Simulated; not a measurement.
**UPBE/STO-3G run of PO (SMILES O=[P])**

What is the energy change on altering one bond length of PO at UPBE/STO-3G? 

The calculation is run with an electronic-structure code.

36 further runs of the same task are left out: 5 that didn't finish, 31 set aside as unsound or not needed.

**Experimental background.**

Q: How long is the bond?
A: Ultraviolet spectroscopy gives an equilibrium length $r_e = 1.4759$ Å [6]. An older compiled distance is $147.4$ pm [5]. Another old value, $1.449$ Å [4], is too short: it disagrees with the rotational constant below, whereas $1.4759$ Å fits it.

Q: What is the rotational constant?
A: For $^{31}\mathrm{P}^{16}\mathrm{O}$ in its $X\,^2\Pi$ ground state, the compiled $B_e$ is $0.7337$ cm$^{-1}$ [1].

Q: How far is the ground state split?
A: The two components of $X\,^2\Pi$ lie $223.8$ cm$^{-1}$ apart, an old value read from the heads of electronic bands [8].

Q: How strongly does PO bind an electron?
A: Compiled electron affinities of the neutral radical are $1.092$ eV [3] and $1.11$ eV [2], the latter being the older value. Spin-orbit coupling lowers neutral PO by half the doublet splitting, so a calculation without it overestimates the affinity by roughly $0.01$ eV on this account.

Q: How strong is the bond?
A: The compiled bond energy is $141$ kcal/mol [7]. Zero-point vibration takes up roughly $2$ kcal/mol of the well depth, so a static calculation should give a larger figure than a dissociation energy counted from the lowest vibrational level.

Sources

[1] a printed reference work, on spectroscopic constants of diatomic molecules
[2] a printed reference work, on molecular dipole moments, polarizabilities and electron affinities
[3] a printed reference work, on electron affinities of atoms and small molecules
[4] a printed reference work, on dissociation energies and lengths of chemical bonds
[5] a printed reference work, on bond energies and lengths of gaseous monoxides
[6] a printed reference work, on gas-phase molecular structures of inorganic molecules
[7] a printed reference work, on lone pairs, electronegativity and diatomic bond energies
[8] a printed reference work, on spectroscopic constants of diatomic molecules

This is context; the session makes no direct comparison.

## 1. The structure to begin with

PO has 2 atoms, charge 0, and is taken as a doublet. SMILES: `O=[P]`. Geometry: relaxed at PBE0-D4/def2-TZVP.

Bond lengths: O1–P2 1.474 Å.

## 2. A single-point energy at UPBE/STO-3G

The input, job.yaml:

```yaml
crystal:
  periodic: [false, false, false]
  atoms:
    - {symbol: O, position_ang: [0.000000, -0.000000, -0.009450]}
    - {symbol: P, position_ang: [-0.000000, 0.000000, 1.464540]}
basis:
  gaussian: {orbitals: STO-3G}
magnetization: {spin_polarized: true, initial_magnetization: 1}
hamiltonian: {xc: {name: PBE}}
accuracy: high
```

Launch:

```bash
dft run job.yaml --threads 1 --pin off --max-ram 3480MiB --events-out events.jsonl --progress --plain --runs-dir runs
```

The program printed:

```text
Warning: RAYON_NUM_THREADS=1 ignored (pool sized by the plan → 1); use --threads N
Functional definition: PBE
  name "PBE"
  parameter kappa = 0.804
  parameter beta = 0.06672455060314922
  exchange = pbe_x(kappa = kappa, mu = beta*pi^2/3)
  correlation = pbe_c(beta = beta)
224 factors; integrals over basis functions are off by at most 1.2e-8 eV
mean field evaluation 1: about -11190.6716 eV, gradient 2.0e1 eV
mean field evaluation 2: about -11156.0756 eV, gradient 6.9e1 eV
mean field evaluation 4: about -11193.3864 eV, gradient 2.1e0 eV
mean field evaluation 8: about -11193.4011 eV, gradient 1.7e-1 eV
mean field evaluation 16: about -11193.4012 eV, gradient 1.2e-1 eV
mean field evaluation 32: about -11193.4075 eV, gradient 2.7e-4 eV
mean field -11193.40126183 eV, -411.3499092125 hartree, gradient 1.4e-8 eV, S^2 0.750191; 1 other end points of the search recorded, 0 dependent functions left out
reference -11193.40126285 eV, -411.3499092498 hartree; 12, 11 occupied and 2, 3 virtual orbitals, 224 factors
Total energy: -11193.40126285 eV, -411.3499092498 hartree
```

Run time: 1.1 s. Hardware: 1 thread of Intel Xeon Platinum 8488C (Sapphire Rapids), shared host; peak memory 0.11 GiB.

## 3. The distorted shape, same level

The input, input.yaml:

```yaml
crystal:
  periodic: [false, false, false]
  atoms:
    - {symbol: O, position_ang: [0.000000, -0.000000, -0.377960]}
    - {symbol: P, position_ang: [-0.000000, 0.000000, 1.464540]}
basis:
  gaussian:
    orbitals: STO-3G
magnetization:
  spin_polarized: true
  initial_magnetization: 1
hamiltonian:
  xc: pbe
accuracy: high
```

Launch:

```bash
dft run input.yaml --threads 1 --pin off --max-ram 3480MiB --events-out events.jsonl --progress --plain --runs-dir runs
```

The program printed, cut to the lines that bear on the results:

```text
Warning: RAYON_NUM_THREADS=1 ignored (pool sized by the plan → 1); use --threads N
[... 6 set-up lines as earlier in the session ...]
224 factors; integrals over basis functions are off by at most 1.5e-8 eV
mean field evaluation 1: about -11184.7683 eV, gradient 3.0e1 eV
mean field evaluation 2: about -11101.8027 eV, gradient 6.2e1 eV
mean field evaluation 4: about -11171.5061 eV, gradient 4.0e1 eV
mean field evaluation 8: about -11192.3998 eV, gradient 1.1e-1 eV
mean field evaluation 16: about -11187.1916 eV, gradient 1.2e1 eV
mean field evaluation 32: about -11188.8731 eV, gradient 2.3e0 eV
mean field -11192.39988245 eV, -411.3131091990 hartree, gradient 6.8e-9 eV, S^2 0.777118; 7 other end points of the search recorded, 0 dependent functions left out
reference -11192.39988348 eV, -411.3131092369 hartree; 12, 11 occupied and 2, 3 virtual orbitals, 224 factors
Total energy: -11192.39988348 eV, -411.3131092369 hartree
```

Wall time 1.6 s (1 thread of Intel Xeon Platinum 8488C (Sapphire Rapids), shared host); peak memory 0.12 GiB.

## 4. Results

At UPBE/STO-3G:

```
                                                         quantity          value
                                        first shape: total energy  -411.34991 Eh
                                                first shape: ⟨S²⟩          0.750
                                    distorted shape: total energy  -411.31311 Eh
                                            distorted shape: ⟨S²⟩          0.777
energy change with the O1–P2 bond stretched from 1.474 to 1.843 Å       1.001 eV
```

**Reading.** With the O1–P2 bond stretched from 1.474 to 1.843 Å the energy rises by 1.00 eV (97 kJ/mol). The first shape isn't relaxed at this level, so the change isn't measured from a minimum. The minimal basis adds a large error of its own.
